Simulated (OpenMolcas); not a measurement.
**One shape, several levels: NClO (nitrosyl chloride)**

Wanted: a comparison of 6 runs (HF/STO-3G, HF/3-21G, B3LYP/6-31G*, BHLYP/cc-pVTZ, M06-L/cc-pVTZ, revPBE/cc-pVTZ) of NClO (nitrosyl chloride). 

Program for the calculation: OpenMolcas 26.06.

**Experimental background.**

Nitrosyl chloride is a bent triatomic molecule in which nitrogen is the central atom, bonded to oxygen and to chlorine. The properties below refer to the gas and are compiled values from reference works.

The Cl–N–O angle is 113.3° in the r0 structure, which is an effective geometry for the ground vibrational level [6]. The rotational constants of that level are A0 = 2.849 cm⁻¹, B0 = 0.191 cm⁻¹ and C0 = 0.179 cm⁻¹ [6]. Since B0 and C0 differ by only 0.012 cm⁻¹ while A0 is some fifteen times larger, the molecule is a near-prolate asymmetric top. Its total dipole moment is 1.9 D [5], and its first ionisation energy is 10.87 ± 0.01 eV [4].

The enthalpy of formation of the gas from the elements is 51.71 kJ/mol at 298.15 K [1]; a second work lists the standard value as 51.7 kJ/mol [3]. For the ideal gas at 0 K it is 12.83 ± 0.2 kcal/mol [2], or about 54 kJ/mol. The difference of about 2 kJ/mol between the two temperatures is in line with the heat contents involved, as the elements together take up slightly more heat on warming than the compound does. Zero-point motion makes the 0 K enthalpy higher, by roughly 0.7 kcal/mol, than the static energy difference between the molecule and its elements.

Sources

[1] a printed reference work, on standard thermodynamic data of inorganic substances
[2] a printed reference work, on enthalpies of formation of small gas molecules
[3] a printed reference work, on standard thermodynamic properties of inorganic substances
[4] a printed reference work, on gas-phase ionization energies and ion thermochemistry of chlorine compounds
[5] a printed reference work, on dielectric and surface properties of inorganic substances
[6] a printed reference work, on rotational constants and geometry of small molecules

This is context; the session makes no direct comparison.

**1. Starting point**

NClO has 3 atoms, charge 0, and is taken as a singlet. SMILES: `O=NCl`. Geometry: relaxed at PBE0-D4/def2-TZVP.

Bond lengths: O1–N2 1.127 Å, N2–Cl3 1.944 Å. Angles: O1–N2–Cl3 113.9°.

**2. Energy and forces at HF/STO-3G (run 1)**

File test.input:

```
* ClNO Hartree-Fock

&GATEWAY
  BasLib=$CurrDir
  Coord
  3
  bohr
  O      1.88987730    -0.63935104     0.97109246
  N      0.09836024    -1.13298530    -0.06772778
  Cl    -1.98823755     1.77237413    -0.90336468
  Basis=STO-3G
  Group=NoSym

&SEWARD

&SCF
  Thresholds=1e-10 1e-07 1e-07 1e-05
  PrOrbitals=1

&ALASKA
```

The basis set STO-3G is read from a file made from the Basis Set Exchange's data (not shown).

Launch:

```bash
$ export MOLCAS_MEM=1860
$ pymolcas test.input > test.log
```

The log of the run:

```text
--- Start Module: gateway ---
[...]
--- Stop Module: gateway /rc=_RC_ALL_IS_WELL_ ---
[...]
      Basis functions           19
[...]
--- Start Module: scf ---
[...]
       Convergence after  15 Iterations
[...]
::    Total SCF energy                               -582.0589294991
[...]
      Total spin, S                                     0.0000000000
[...]
      Total electronic charge=   32.000000
      Total            charge=   -0.000000
[...]
      Dipole Moment (debye):
      Origin of the operator (angstrom)=   -0.3089    0.2923   -0.1385
                   X=  1.7463E+00               Y= -1.4030E+00               Z=  8.0995E-01           Total=  2.3820E+00
      Quadrupole Moment (debye*angstrom):
[...]
--- Stop Module: scf /rc=_RC_ALL_IS_WELL_ ---
--- Start Module: alaska ---
[...]
 *              Molecular gradients               *
 **************************************************
  Irreducible representation: a
 ------------------------------------------------------------------------------------------
                              X                       Y                       Z
 ------------------------------------------------------------------------------------------
  O1               -1.63789651697341E-01   -5.35479797463129E-02   -9.58795059042590E-02
  N2                1.77344027055194E-01    4.19020351797528E-02    1.02084966728779E-01
  CL3              -1.35543753578524E-02    1.16459445665509E-02   -6.20546082453721E-03
 ------------------------------------------------------------------------------------------
--- Stop Module: alaska /rc=_RC_ALL_IS_WELL_ ---
[...]
```

Run time: 2.8 s. Hardware: 1 thread of Arm Neoverse N1, shared host; peak memory 0.37 GiB.

**3. Energy and gradient at HF/3-21G (run 2)**

File run.input:

```
* ClNO Hartree-Fock
&GATEWAY
BasLib=$CurrDir
Coord
3
angstrom
O        1.000080      -0.338330       0.513880
N        0.052050      -0.599550      -0.035840
Cl      -1.052130       0.937900      -0.478040
Basis=3-21G
Group=NoSym
&SEWARD
&SCF
Thresholds=1e-10 1e-07 1e-07 1e-05
PrOrbitals=1 1
&ALASKA
```

The basis set 3-21G is read from a file made from the Basis Set Exchange's data (not shown).

Launch:

```bash
$ export MOLCAS_MEM=1860
$ pymolcas run.input > run.log
```

The log of the run:

```text
--- Start Module: gateway ---
[...]
--- Stop Module: gateway /rc=_RC_ALL_IS_WELL_ ---
[...]
      Basis functions           31
[...]
--- Start Module: scf ---
[...]
       Convergence after  15 Iterations
[...]
::    Total SCF energy                               -585.7509547422
[...]
      Total spin, S                                     0.0000000000
[...]
      Total electronic charge=   32.000000
      Total            charge=   -0.000000
[...]
      Dipole Moment (debye):
      Origin of the operator (angstrom)=   -0.3089    0.2923   -0.1385
                   X=  1.2000E+00               Y= -1.4653E+00               Z=  5.0268E-01           Total=  1.9595E+00
      Quadrupole Moment (debye*angstrom):
[...]
--- Stop Module: scf /rc=_RC_ALL_IS_WELL_ ---
--- Start Module: alaska ---
[...]
 *              Molecular gradients               *
 **************************************************
  Irreducible representation: a
 ------------------------------------------------------------------------------------------
                              X                       Y                       Z
 ------------------------------------------------------------------------------------------
  O1               -1.93825172698521E-02   -9.69514637265179E-03   -1.17073528019827E-02
  N2                1.23953919628530E-02    2.31626455499097E-02    9.31123746144946E-03
  CL3               6.98712530699730E-03   -1.34674991772616E-02    2.39611534053497E-03
 ------------------------------------------------------------------------------------------
--- Stop Module: alaska /rc=_RC_ALL_IS_WELL_ ---
[...]
```

Run time: 2.9 s. Hardware: 1 thread of Arm Neoverse N1, shared host; peak memory 0.37 GiB.

Runs 3 to 5 aren't shown in full; the table further down has their settings and results.

**4. Energy and forces at revPBE/cc-pVTZ (run 6)**

File calc.input:

```
&GATEWAY
 BASLIB = $CurrDir
 COORD
 3
 angstrom
 O        1.000080      -0.338330       0.513880
 N        0.052050      -0.599550      -0.035840
 Cl      -1.052130       0.937900      -0.478040
 BASIS = cc-pVTZ
 GROUP = NoSym

&SEWARD
 GRIDINPUT
 Grid=UltraFine
 End of Grid

&SCF
 KSDFT = revPBE
 THRESHOLDS = 1e-10 1e-07 1e-07 1e-05
 PRORBITALS = 1 2

&ALASKA
```

The basis set cc-pVTZ is read from a file made from the Basis Set Exchange's data (not shown).

Launch:

```bash
$ export MOLCAS_MEM=1860
$ pymolcas calc.input > calc.log
```

The log of the run:

```text
--- Start Module: gateway ---
[...]
--- Stop Module: gateway /rc=_RC_ALL_IS_WELL_ ---
[...]
      Basis functions           94
[...]
--- Start Module: scf ---
[...]
       Convergence after  21 Iterations
[...]
::    Total KS-DFT energy                            -590.0593381643
[...]
      Total spin, S                                     0.0000000000
[...]
      Total electronic charge=   32.000000
      Total            charge=   -0.000000
[...]
      Dipole Moment (debye):
      Origin of the operator (angstrom)=   -0.3089    0.2923   -0.1385
                   X=  1.2450E+00               Y= -1.0372E+00               Z=  5.7345E-01           Total=  1.7189E+00
      Quadrupole Moment (debye*angstrom):
[...]
--- Stop Module: scf /rc=_RC_ALL_IS_WELL_ ---
[...]
--- Start Module: alaska ---
[...]
 *              Molecular gradients               *
 **************************************************
  Irreducible representation: a
 ------------------------------------------------------------------------------------------
                              X                       Y                       Z
 ------------------------------------------------------------------------------------------
  O1               -4.27016181418409E-02   -8.60256142177640E-03   -2.44205395078740E-02
  N2                3.18419410929991E-02    2.10072387712064E-02    1.97793592863400E-02
  CL3               1.08596770487779E-02   -1.24046773494033E-02    4.64118022154292E-03
 ------------------------------------------------------------------------------------------
--- Stop Module: alaska /rc=_RC_ALL_IS_WELL_ ---
[...]
```

Wall time 44 s (1 thread of Arm Neoverse N1, shared host); peak memory 0.52 GiB.

**5. All runs side by side**

| run | level | Cartesian functions | integration grid | energy (Eh) | dipole moment (D) | HOMO energy (eV) | LUMO energy (eV) | wall time |
| --- | --- | --- | --- | --- | --- | --- | --- | --- |
| 1 | HF/STO-3G | no | – | -582.058929 | 2.38 | -9.44 | 4.00 | 2.8 s |
| 2 | HF/3-21G | no | – | -585.750955 | 1.96 | -11.65 | 1.12 | 2.9 s |
| 3 | B3LYP/6-31G* (Cartesian functions) | yes | UltraFine | -590.083862 | 1.86 | -8.26 | -3.79 | 14 s |
| 4 | BHLYP/cc-pVTZ | no | UltraFine | -590.075976 | 1.82 | -9.79 | -2.23 | 41 s |
| 5 | M06-L/cc-pVTZ | no | UltraFine | -590.140052 | 1.92 | -7.47 | -4.55 | 56 s |
| 6 | revPBE/cc-pVTZ | no | UltraFine | -590.059338 | 1.72 | -7.15 | -4.60 | 44 s |

**6. Results**

```
                       quantity          value
            run 6: total energy  -590.05934 Eh
           run 6: dipole moment         1.72 D
             run 6: HOMO energy       -7.15 eV
             run 6: LUMO energy       -4.60 eV
           run 6: HOMO–LUMO gap        2.55 eV
run 6: largest force on an atom     2.568 eV/Å
```

In words: The dipole moment (its size) runs from 1.72 D (revPBE/cc-pVTZ) to 2.38 D (HF/STO-3G). The two ends differ in method and basis. The HOMO–LUMO gap runs from 2.55 eV (revPBE/cc-pVTZ) to 13.44 eV (HF/STO-3G). Totals of different functionals can't be ranked against each other. In run 1 the basis is minimal, so the values are rough. All runs together took 2.7 min, the longest 56 s.
